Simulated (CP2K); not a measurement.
# C2HF3 (trifluoroethylene) at HF/STO-3G

What is the vertical singlet–triplet gap of C2HF3 (trifluoroethylene) at HF/STO-3G? 

The results are computed with CP2K 2026.2.

2 further runs of the same task are left out: 1 that didn't finish, 1 set aside as unsound or not needed.

**What is known from experiment.**

A reference work gives 0 K onsets for three dissociative photoionization channels of the gas. Formation of CHF₂⁺ + CF begins at 13.856 ± 0.007 eV, of CF⁺ + CHF₂ at 14.16 ± 0.03 eV, and of CHF⁺ + CF₂ at 14.54 ± 0.02 eV [1]. The first two channels give the same pair of fragments, which requires an atom to migrate between the carbons before the C–C bond breaks, and differ only in which fragment carries the charge, so their separation of 0.30 eV is the amount by which the ionisation energy of CF exceeds that of CHF₂. All three onsets include zero-point energy. The fragments hold less of it than the parent molecule, which places the onsets below purely electronic reaction energies by roughly 0.1–0.3 eV, more than the quoted uncertainties.

The gas-phase enthalpy of formation derived from photoionization onsets is −494.6 ± 4.8 kJ/mol at 0 K and −499.9 ± 4.8 kJ/mol at 298 K [1]. These are one determination expressed at two temperatures, not two independent results.

Reference works also give a first ionisation potential of 10.14 eV [2] and a proton affinity of 699.4 kJ/mol [3], the latter being the enthalpy released when the molecule takes up a proton.

For the magnitude of the electric dipole moment, two reference works give 1.32 D [4] and 1.40 D [5], a difference of 0.08 D, or about 6%. The higher value carries a lower accuracy grade in its source.

Sources

[1] a printed reference work, on dissociative photoionization thermochemistry of fluorinated ethenes
[2] a printed reference work, on ionization potentials of molecular species
[3] a printed reference work, on gas-phase proton affinities of small molecules
[4] a printed reference work, on electric dipole moments of small molecules
[5] a printed reference work, on selected electric dipole moments of small molecules

The runs below aren't set against these values.

### 1 The structure to begin with

C2HF3: 6 atoms, total charge 0, spin state singlet. SMILES: `FC=C(F)F`. The coordinates come from a PBE0-D4/def2-TZVP relaxation.

Bond lengths: F1–C2 1.332 Å, C2–C3 1.320 Å, C3–F4 1.308 Å, C3–F5 1.312 Å, C2–H6 1.080 Å. Angles: F1–C2–C3 120.8°, C2–C3–F4 125.2°, C2–C3–F5 122.9°, F4–C3–F5 111.9°, F1–C2–H6 116.4°, C3–C2–H6 122.8°.

### 2 The energy at HF/STO-3G

Input file molecule.xyz:

```xyz
6

F     -0.886000    -0.775600     1.311900
C     -0.353300     0.181600     0.553600
C      0.342700    -0.121300    -0.526600
F      0.577800    -1.334100    -0.955300
F      0.885500     0.787000    -1.303100
H     -0.524600     1.198400     0.873400
```

Input file qs.inp:

```
&FORCE_EVAL
    METHOD Quickstep
    &DFT
        BASIS_SET_FILE_NAME ./sto_3g.basis
        POTENTIAL_FILE_NAME POTENTIAL
        CHARGE 0
        MULTIPLICITY 1
        &QS
            METHOD GAPW
            EPS_DEFAULT 1.0E-10
        &END QS
        ! real-space grids
        &MGRID
            CUTOFF 280
            REL_CUTOFF 50
            NGRIDS 4
        &END MGRID
        ! cluster boundary conditions
        &POISSON
            PERIODIC NONE
            POISSON_SOLVER MULTIPOLE
        &END POISSON
        ! SCF settings
        &SCF
            SCF_GUESS ATOMIC
            EPS_SCF 1.0E-07
            MAX_SCF 100
            ADDED_MOS 10
            &DIAGONALIZATION
                ALGORITHM STANDARD
            &END DIAGONALIZATION
            &MIXING
                METHOD DIRECT_P_MIXING
                ALPHA 0.4
            &END MIXING
        &END SCF
        ! exchange and correlation
        &XC
            &XC_FUNCTIONAL NONE
            &END XC_FUNCTIONAL
            ! exact exchange
            &HF
                FRACTION 1
                &SCREENING
                    EPS_SCHWARZ 1.0E-10
                    SCREEN_ON_INITIAL_P F
                &END SCREENING
                &INTERACTION_POTENTIAL
                    POTENTIAL_TYPE COULOMB
                &END INTERACTION_POTENTIAL
                &MEMORY
                    MAX_MEMORY 1050
                &END MEMORY
            &END HF
        &END XC
        ! extra output
        &PRINT
            &MOMENTS
                PERIODIC F
                REFERENCE COM
                MAX_MOMENT 1
            &END MOMENTS
            &MO ON
                ENERGIES T
                OCCUPATION_NUMBERS T
                NDIGITS 6
                &EACH
                    QS_SCF 0
                &END EACH
                ADD_LAST NUMERIC
            &END MO
            &LOWDIN ON
            &END LOWDIN
            &HIRSHFELD OFF
            &END HIRSHFELD
        &END PRINT
    &END DFT
    ! atoms, cell and kinds
    &SUBSYS
        &CELL
            ABC [angstrom] 8.8 9.5 9.6
            PERIODIC NONE
        &END CELL
        &TOPOLOGY
            COORD_FILE_NAME molecule.xyz
            COORD_FILE_FORMAT XYZ
            &CENTER_COORDINATES
            &END CENTER_COORDINATES
        &END TOPOLOGY
        &KIND F
            BASIS_SET STO-3G
            POTENTIAL ALL
            LEBEDEV_GRID 194
            RADIAL_GRID 100
        &END KIND
        &KIND C
            BASIS_SET STO-3G
            POTENTIAL ALL
            LEBEDEV_GRID 194
            RADIAL_GRID 100
        &END KIND
        &KIND H
            BASIS_SET STO-3G
            POTENTIAL ALL
            LEBEDEV_GRID 194
            RADIAL_GRID 100
        &END KIND
    &END SUBSYS
&END FORCE_EVAL

&GLOBAL
    PROJECT_NAME qs
    RUN_TYPE ENERGY
    PRINT_LEVEL MEDIUM
&END GLOBAL
```

The run is started by

```
OMP_NUM_THREADS=1 cp2k.psmp -i qs.inp -o qs.out
```

Standard output:

```text
CP2K| version string:                                       CP2K version 2026.2
[...]
 GLOBAL| Method name                                                        CP2K
[...]
 GLOBAL| Run type                                                         ENERGY
[...]
 *** WARNING in qs_environment.F:2210 :: More added MOs requested than     ***
 *** available. The full set of unoccupied MOs will be used. Use           ***
 *** 'ADDED_MOS -1' to always use all available MOs and to get rid of this ***
[...]
 DFT| Spin restricted Kohn-Sham (RKS) calculation                            RKS
 DFT| Multiplicity                                                             1
[...]
 DFT| Charge                                                                   0
[...]
 QS| Method:                                                                GAPW
[...]
 QS| Density cutoff [a.u.]:                                                140.0
[...]
 QS| Relative density cutoff [a.u.]:                                        25.0
[...]
                             - Atoms:                                          6
[...]
                             - Spherical basis functions:                     26
[...]
 Number of electrons:                                                         40
[...]
     1 P_Mix/Diag. 0.40E+00    0.4     1.31802439      -369.5031921157 -3.70E+02
[...]
    17 DIIS/Diag.  0.31E-07    0.2     0.00000003      -369.4434764273 -1.14E-13
  *** SCF run converged in    17 steps ***
[...]
  Overlap energy of the core charge distribution:               0.00000738343213
  Self energy of the core charge distribution:               -373.32613625136639
  Core Hamiltonian energy:                                    -24.58469176659576
  Hartree energy:                                              93.75380484386172
  Exchange-correlation energy:                                  0.00000000000000
  Hartree-Fock Exchange energy:                               -41.41603173257388
[...]
                     Mulliken Population Analysis
 #  Atom  Element  Kind  Atomic population                           Net charge
       1     F        1          9.125502                             -0.125502
       2     C        2          5.985518                              0.014482
       3     C        2          5.719947                              0.280053
       4     F        1          9.124559                             -0.124559
       5     F        1          9.129196                             -0.129196
       6     H        3          0.915279                              0.084721
 # Total charge                             40.000000                  0.000000
[...]
  Dipole moment [Debye]
    X= -0.1675396E-01 Y=  0.8303638E+00 Z=  0.7325522E-01  Total=      0.8337572
 ENERGY| Total FORCE_EVAL ( QS ) energy [hartree]           -369.443476427321229
[...]
```

Wall time 4.8 s (1 thread of Intel Xeon Platinum 8488C (Sapphire Rapids), shared host); peak memory 0.48 GiB.

### 3 The triplet

Input file calc.inp:

```
&GLOBAL
  PROJECT_NAME calc
  RUN_TYPE ENERGY
  PRINT_LEVEL MEDIUM
&END

&FORCE_EVAL
  METHOD Quickstep
  &DFT
    BASIS_SET_FILE_NAME ./sto_3g.basis
    POTENTIAL_FILE_NAME POTENTIAL
    CHARGE 0
    MULTIPLICITY 3
    LSD T
    &QS
      METHOD GAPW
      EPS_DEFAULT 1.0E-10
    &END
    ! real-space grids
    &MGRID
      CUTOFF 280
      REL_CUTOFF 50
      NGRIDS 4
    &END
    ! no periodic images
    &POISSON
      PERIODIC NONE
      POISSON_SOLVER MULTIPOLE
    &END
    ! SCF settings
    &SCF
      SCF_GUESS ATOMIC
      EPS_SCF 1.0E-06
      MAX_SCF 30
      &OT ON
        MINIMIZER DIIS
        PRECONDITIONER FULL_ALL
      &END
      &OUTER_SCF
        EPS_SCF 1.0E-06
        MAX_SCF 10
      &END
    &END
    &XC
      &XC_FUNCTIONAL NONE
      &END
      ! exact exchange
      &HF
        FRACTION 1
        &SCREENING
          EPS_SCHWARZ 1.0E-10
          SCREEN_ON_INITIAL_P F
        &END
        &INTERACTION_POTENTIAL
          POTENTIAL_TYPE COULOMB
        &END
        &MEMORY
          MAX_MEMORY 1050
        &END
      &END
    &END
    ! extra output
    &PRINT
      &MOMENTS
        PERIODIC F
        REFERENCE COM
        MAX_MOMENT 1
      &END
      &MO_CUBES
        NLUMO 1
        NHOMO -1
        WRITE_CUBE F
      &END
      &LOWDIN ON
      &END
      &HIRSHFELD OFF
      &END
    &END
  &END
  &SUBSYS
    &CELL
      ABC [angstrom] 8.8 9.5 9.6
      PERIODIC NONE
    &END
    &COORD
      UNIT bohr
      F     -1.6742973    -1.4656716     2.4791317
      C     -0.6676402     0.3431743     1.0461524
      C      0.6476091    -0.2292238    -0.9951298
      F      1.0918838    -2.5210836    -1.8052554
      F      1.6733525     1.4872145    -2.4625021
      H     -0.9913503     2.2646478     1.6504868
    &END
    &TOPOLOGY
      &CENTER_COORDINATES
      &END
    &END
    &KIND F
      BASIS_SET STO-3G
      POTENTIAL ALL
      LEBEDEV_GRID 194
      RADIAL_GRID 100
    &END
    &KIND C
      BASIS_SET STO-3G
      POTENTIAL ALL
      LEBEDEV_GRID 194
      RADIAL_GRID 100
    &END
    &KIND H
      BASIS_SET STO-3G
      POTENTIAL ALL
      LEBEDEV_GRID 194
      RADIAL_GRID 100
    &END
  &END
&END
```

The run is started by

```
OMP_NUM_THREADS=1 cp2k.psmp calc.inp > calc.out
```

Standard output:

```text
CP2K| version string:                                       CP2K version 2026.2
[...]
 GLOBAL| Method name                                                        CP2K
[...]
 GLOBAL| Run type                                                         ENERGY
[...]
 DFT| Spin unrestricted (spin-polarized) Kohn-Sham calculation               UKS
 DFT| Multiplicity                                                             3
[...]
 DFT| Charge                                                                   0
[...]
 QS| Method:                                                                GAPW
[...]
 QS| Density cutoff [a.u.]:                                                140.0
[...]
 QS| Relative density cutoff [a.u.]:                                        25.0
[...]
                             - Atoms:                                          6
[...]
                             - Spherical basis functions:                     26
[...]
 Number of electrons:                                                         21
[...]
     1 OT DIIS     0.15E+00    0.5     0.43382460      -344.3735150342 -3.44E+02
[...]
     5 OT DIIS     0.15E+00    0.3     0.00000033      -369.3074813466 -1.45E-09
  *** SCF run converged in     5 steps ***
[...]
  Overlap energy of the core charge distribution:               0.00000738343322
  Self energy of the core charge distribution:               -373.32613625136639
  Core Hamiltonian energy:                                    -24.17689157299749
  Hartree energy:                                              93.54545247055303
  Exchange-correlation energy:                                  0.00000000000000
  Hartree-Fock Exchange energy:                               -41.53693973201013
[...]
                     Mulliken Population Analysis
 #  Atom  Element  Kind  Atomic population (alpha,beta) Net charge  Spin moment
       1     F        1         4.574311     4.531760    -0.106071     0.042551
       2     C        2         3.503024     2.454755     0.042220     1.048269
       3     C        2         3.346291     2.423165     0.230544     0.923126
       4     F        1         4.582614     4.540895    -0.123509     0.041719
       5     F        1         4.582511     4.544709    -0.127220     0.037802
       6     H        3         0.411249     0.504715     0.084036    -0.093466
 # Total charge and spin       21.000000    19.000000    -0.000000     2.000000
[...]
  Dipole moment [Debye]
    X= -0.2652012E+00 Y=  0.8172873E+00 Z=  0.4514733E+00  Total=      0.9706278
[...]
 HOMO - LUMO gap [eV] :   16.615487
 ENERGY| Total FORCE_EVAL ( QS ) energy [hartree]           -369.307481346580118
[...]
```

Wall time 20 s (1 thread of Intel Xeon Platinum 8488C (Sapphire Rapids), shared host); peak memory 0.5 GiB.

### 4 What came out

Level: HF/STO-3G.

| quantity | value |
| --- | --- |
| singlet: total energy | -369.44348 Eh |
| singlet: dipole moment | 0.83 D |
| singlet: HOMO energy | -7.62 eV |
| singlet: LUMO energy | 8.42 eV |
| singlet: HOMO–LUMO gap | 16.04 eV |
| triplet: total energy | -369.30748 Eh |
| triplet: dipole moment | 0.97 D |
| triplet: HOMO energy (highest over α and β) | -4.29 eV |
| triplet: LUMO energy (lowest over α and β) | 4.52 eV |
| triplet: ⟨S²⟩ | 2.017 |
| vertical energy of the triplet above the singlet | 3.701 eV |

At this shape the triplet lies 3.70 eV (357 kJ/mol) above the singlet. In a minimal basis such a difference can be off by several eV, whatever the method.
